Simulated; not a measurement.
# F atom: energies up the ladder

Wanted for F atom: energies up the ladder. Spin multiplicity 2.

Method: the levels named in each step.

## (1) Starting point

As a file:

```xyz
1

F     0.0000    0.0000    0.0000
```

## (2) Single point, PBE0/def2-TZVPP

input.yaml

```yaml
crystal:
  periodic: [false, false, false]
  atoms:
    - { symbol: F, position_ang: [0.0, 0.0, 0.0] }
magnetization:
  spin_polarized: true
  initial_magnetization: 1
basis:
  gaussian: { orbitals: def2-TZVPP }
hamiltonian:
  xc: pbe0
```

Run with:

```bash
> dft run input.yaml --threads 1 --pin off --max-ram 2560MiB --backend cpu --events-out ev --progress --plain --runs-dir out
```

Further steps of the session: Single point, PBE/def2-TZVPP; Single point, r2SCAN/def2-TZVPP; Single point, B3LYP/def2-TZVPP; Single point, wB97M-V/def2-TZVPP; Single point, B2PLYP/def2-TZVPP; Single point, LDA/def2-TZVPP; Single point, PBE0/def2-SVP; Single point, PBE/def2-SVP; Single point, CCSD(T)/def2-TZVPP; Single point, CCSD(T)/def2-QZVPP.

Before running it: what results should come out? Wanted: energy at CCSD(T)/CBS.

**Answer**, as computed:

| quantity | value |
| --- | --- |
| energy at CCSD(T)/CBS | -2712.106 eV |

What this shows: These totals serve in differences with atoms or fragments at the same level; alone they don't rank the methods.

**Sources of the measured values.**

All values here are for the free gaseous atom and are compiled values from reference works.

Thermochemistry gives the enthalpy of forming the atom from F₂, which is half the dissociation enthalpy of the molecule. At 0 K it is 77.3 ± 0.3 kJ/mol [3], and at 298 K it is 79.4 ± 0.3 kJ/mol [3]. The rise of 2.1 kJ/mol arises because the heat content of one atom grows faster with temperature than that of half a molecule of F₂. Another compilation gives a standard value of 79.38 ± 0.3 kJ/mol [1]. A third gives 18.860 kcal/mol at 298.15 K [2], which is lower by about 0.5 kJ/mol. This lies outside the stated uncertainty of the other two and looks like an older value, so the higher ones are to be preferred. A static calculation without spin-orbit coupling should lie above the 0 K value by roughly 4 kJ/mol, of which about 2.7 is half the zero-point energy of F₂ and about 1.6 the spin-orbit lowering of the atom's ground level.

Electron attachment gives an electron affinity of 3.40 eV [4], also listed as 328.0 kJ/mol released [6]. The electron gain enthalpy is tabulated as −328 kJ/mol [5], the negative sign marking an exothermic process. The three entries agree once units and sign are allowed for.

Ionisation of the neutral atom gives a first ionisation energy of 17.4228 eV [7]. The other entries are 17.4 eV [8] and 1.681 MJ/mol [9], and both match it within their rounding.

Sources

[1] a printed reference work, on thermochemical data of elements and inorganic compounds
[2] a printed reference work, on heats of formation and dissociation energies
[3] a printed reference work, on dissociative photoionization thermochemistry of fluorinated ethenes
[4] a printed reference work, on atomic ionization potentials, electron affinities and ionic radii
[5] a printed reference work, on thermochemical and bond data for chemistry students
[6] a printed reference work, on lattice energies and thermochemistry of alkali halides
[7] a printed reference work, on physical constants and atomic properties of light elements
[8] a printed reference work, on ionization and excitation processes in gas plasmas
[9] a printed reference work, on ionisation energies and electronegativities of the elements

Run times: 11 of the runs behind this took 0.18 to 2 s of wall time each (median 0.38 s), on one thread of Intel Xeon Platinum 8259CL (Skylake/Cascade Lake). Of these: PBE0/def2-SVP single point, 0.18 s; PBE0/def2-TZVPP single point, 0.25 s; PBE/def2-TZVPP single point, 0.36 s; r2SCAN/def2-TZVPP single point, 0.57 s; CCSD(T)/def2-TZVPP single point, 0.78 s; CCSD(T)/def2-QZVPP single point, 2 s. The times give a sense of scale, and aren't a controlled comparison. The hosts were shared, and the program was a development build.
